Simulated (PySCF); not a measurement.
**C3H4 (cyclopropene): levels of theory compared**

We compute a comparison of 5 runs (HF/STO-3G, PBE0/6-31G*, TPSS/6-31G*, B3LYP/def2-SVP, PBE0/def2-SVP) of C3H4 (cyclopropene). The job is set up through a Python script.

Program for the calculation: PySCF 2.14.0.

**What is known from experiment.**

Cyclopropene, C₃H₄: gas-phase structure, dipole moment and proton coupling

Cyclopropene is a planar three-membered carbon ring of C₂ᵥ symmetry, in which a C=C double bond of 1.2934 ± 0.0003 Å is closed by a methylene group through two equal C–C single bonds of 1.5051 ± 0.0003 Å [1]. These lengths imply a ring angle of only about 51° at the methylene carbon. The olefinic C–H bonds measure 1.0719 ± 0.0006 Å and the methylene C–H bonds 1.0853 ± 0.0008 Å [1]. The olefinic hydrogens are bent far outward, with an H–C=C angle of 149.95 ± 0.06°, while the methylene H–C–H angle is 114.32 ± 0.12° [1].

All these parameters are compiled values from microwave spectroscopy of the gas. They belong to the rₘ(ρ) structure, in which the moments of inertia of the isotopologues are scaled to remove most of the vibrational contribution, so they are best compared with a computed equilibrium geometry.

The total dipole moment of the free molecule is 0.45 D, a compiled value [2]; by symmetry it lies along the twofold axis. The three-bond coupling between the two olefinic protons, from ¹H NMR, probably in solution rather than the gas, is compiled as 1.3 Hz [3]. This is far below the roughly 10 Hz usual for cis protons on an open-chain double bond, a reduction commonly attributed to the wide H–C=C angles.

Sources

[1] a printed reference work, on gas-phase structures of small organic molecules
[2] a printed reference work, on calculated versus experimental dipole moments of hydrocarbons
[3] a printed reference work, on proton NMR spin systems and coupling constants

The runs below aren't set against these values.

## (1) The molecule

The species is C3H4 (7 atoms), meant as a singlet with charge 0. SMILES: `C1=CC1`. The coordinates come from a PBE0-D4/def2-TZVP relaxation.

Bond lengths: C1–C2 1.287 Å, C1–C3 1.498 Å, C2–C3 1.498 Å, C1–H4 1.076 Å, C2–H5 1.076 Å, C3–H6 1.091 Å, C3–H7 1.091 Å. Some angles: C1–C2–C3 64.6°, C2–C1–C3 64.6°, C1–C3–C2 50.9°, C1–C2–H5 149.8°, C3–C2–H5 145.6°, C2–C1–H4 149.8°, C3–C1–H4 145.6°, C1–C3–H6 119.6°, C1–C3–H7 119.6°, C2–C3–H6 119.6°.

## (2) Energy and gradient at HF/STO-3G (run 1)

Contents of job.py:

```python
import pyscf.grad
from pyscf import gto

mol = gto.M(
    atom='''
C     -1.421244    -0.469654    -0.711803
C      0.406234     1.055299    -1.211806
C      0.644586    -0.371917     1.221595
H     -3.203256    -1.306783    -1.222804
H      1.267364     2.423763    -2.446005
H      0.322085     0.600971     3.009464
H      1.984231    -1.931678     1.361340
''',
    basis='sto-3g',
    spin=0,
    verbose=4,
    charge=0,
    max_memory=1860,
    unit='bohr',
)

calc0 = mol.RHF()
calc0.conv_tol = 1e-10
calc0.kernel()
if not calc0.converged:
    calc0 = calc0.newton().run(calc0.mo_coeff, calc0.mo_occ)

e_final = calc0.e_tot
print('E(%s) = %.9f' % ('HF', e_final))
grad = calc0.Gradients().kernel()
calc0.analyze()
```

Run with:

```
$ OMP_NUM_THREADS=1 python job.py
```

Log:

```text
PySCF version 2.14.0

[... 57 lines left out ...]
converged SCF energy = -114.40087544571
[... 19 lines left out ...]
Two-electron Coulomb Energy =          119.393372345061010
[... 6 lines left out ...]
MO #4   energy= -1.10798843579526  occ= 2
[... 4 lines left out ...]
MO #9   energy= -0.445768226589736 occ= 2
[... 4 lines left out ...]
MO #14  energy= 0.618032747119816  occ= 0
[... 4 lines left out ...]
MO #19  energy= 1.19848378864449   occ= 0
[... 29 lines left out ...]
Dipole moment(X, Y, Z, Debye): -0.24079,  0.13893, -0.45632
```

Wall time 2.7 s (1 thread of Intel Xeon at 2.50GHz (Skylake/Cascade Lake), shared host); peak memory 0.12 GiB.

## (3) Energy and gradient at PBE0/6-31G(d) (spherical functions) (run 2)

Contents of job.py:

```python
import pyscf.grad
from pyscf import gto, dft

molecule = gto.Mole()
molecule.atom = '''
C     -1.421244    -0.469654    -0.711803
C      0.406234     1.055299    -1.211806
C      0.644586    -0.371917     1.221595
H     -3.203256    -1.306783    -1.222804
H      1.267364     2.423763    -2.446005
H      0.322085     0.600971     3.009464
H      1.984231    -1.931678     1.361340
'''
molecule.verbose = 4
molecule.unit = 'bohr'
molecule.basis = '6-31g*'
molecule.max_memory = 1860
molecule.build()

calc0 = dft.RKS(molecule)
calc0.xc = 'pbe0'
calc0.grids.level = 5
calc0.conv_tol = 1e-10
calc0.kernel()
if not calc0.converged:
    calc0 = calc0.newton().run(calc0.mo_coeff, calc0.mo_occ)

energy = calc0.e_tot
print('E = %.10f Eh' % energy)
grad = calc0.Gradients().kernel()
calc0.analyze()
```

Run with:

```
$ OMP_NUM_THREADS=1 python job.py
```

Log:

```text
PySCF version 2.14.0

[... 92 lines left out ...]
DFT Exchange-Correlation Energy =      -17.597089433321756
[... 11 lines left out ...]
MO #10  energy= -0.302527743609737 occ= 2
[... 9 lines left out ...]
MO #20  energy= 0.515131381452273  occ= 0
[... 9 lines left out ...]
MO #30  energy= 0.899449956918726  occ= 0
[... 9 lines left out ...]
MO #40  energy= 1.78582930345249   occ= 0
[... 9 lines left out ...]
MO #50  energy= 2.95990513706364   occ= 0
[... 60 lines left out ...]
Dipole moment(X, Y, Z, Debye): -0.23631,  0.13634, -0.44781
```

Wall time 23 s (1 thread of Intel Xeon at 2.50GHz (Skylake/Cascade Lake), shared host); peak memory 0.52 GiB.

Runs 3 to 4 aren't shown in full; the table further down has their settings and results.

## (4) Energy and gradient at PBE0/def2-SVP (run 5)

Contents of run.py:

```python
import pyscf.grad
from pyscf import gto, dft

mol = gto.M(
    atom='''
C     -1.421244    -0.469654    -0.711803
C      0.406234     1.055299    -1.211806
C      0.644586    -0.371917     1.221595
H     -3.203256    -1.306783    -1.222804
H      1.267364     2.423763    -2.446005
H      0.322085     0.600971     3.009464
H      1.984231    -1.931678     1.361340
''',
    verbose=4,
    unit='bohr',
    charge=0,
    max_memory=1860,
    basis='def2-svp',
)

mf = dft.RKS(mol, xc='pbe0')
mf.conv_tol = 1e-10
mf.grids.level = 5
mf.kernel()
if not mf.converged:
    mf = mf.newton().run(mf.mo_coeff, mf.mo_occ)

etot = mf.e_tot
print('E = %.10f Eh' % etot)
grad = mf.Gradients().kernel()
mf.analyze()
```

Run with:

```
$ OMP_NUM_THREADS=1 python run.py
```

Log:

```text
PySCF version 2.14.0

[... 96 lines left out ...]
MO #2   energy= -10.2479510997051  occ= 2
[... 11 lines left out ...]
MO #14  energy= 0.110941023902416  occ= 0
[... 11 lines left out ...]
MO #26  energy= 0.589418078245723  occ= 0
[... 11 lines left out ...]
MO #38  energy= 1.43641674776868   occ= 0
[... 11 lines left out ...]
MO #50  energy= 2.05698899144062   occ= 0
[... 11 lines left out ...]
MO #62  energy= 3.59775932658116   occ= 0
[... 72 lines left out ...]
Dipole moment(X, Y, Z, Debye): -0.23562,  0.13594, -0.44651
```

Run time: 26 s. Hardware: 1 thread of Intel Xeon at 2.50GHz (Skylake/Cascade Lake), shared host; peak memory 0.62 GiB.

## (5) All runs side by side

```
run                              level  integration grid  energy (Eh)  dipole moment (D)  HOMO energy (eV)  LUMO energy (eV)  wall time
  1                          HF/STO-3G                 –  -114.400875               0.53             -8.35              8.88      2.7 s
  2  PBE0/6-31G* (spherical functions)                 5  -116.471050               0.52             -7.01              0.71       23 s
  3  TPSS/6-31G* (spherical functions)                 5  -116.641899               0.51             -5.87             -0.21       34 s
  4                     B3LYP/def2-SVP                 5  -116.536768               0.52             -6.96              0.14       27 s
  5                      PBE0/def2-SVP                 5  -116.392170               0.52             -7.21              0.35       26 s
```

## (6) What came out

| quantity | value |
| --- | --- |
| run 5: total energy | -116.39217 Eh |
| run 5: dipole moment | 0.52 D |
| run 5: HOMO energy | -7.21 eV |
| run 5: LUMO energy | 0.35 eV |
| run 5: HOMO–LUMO gap | 7.56 eV |
| run 5: largest force on an atom | 0.404 eV/Å |

What this shows: The dipole moment (its size) runs from 0.51 D (TPSS/6-31G*) to 0.53 D (HF/STO-3G). The two ends differ in method and basis. The HOMO–LUMO gap runs from 5.66 eV (TPSS/6-31G*) to 17.23 eV (HF/STO-3G). Totals of different functionals can't be ranked against each other. In run 1 the basis is minimal, so the values are rough. All runs together took 1.9 min, the longest 34 s.
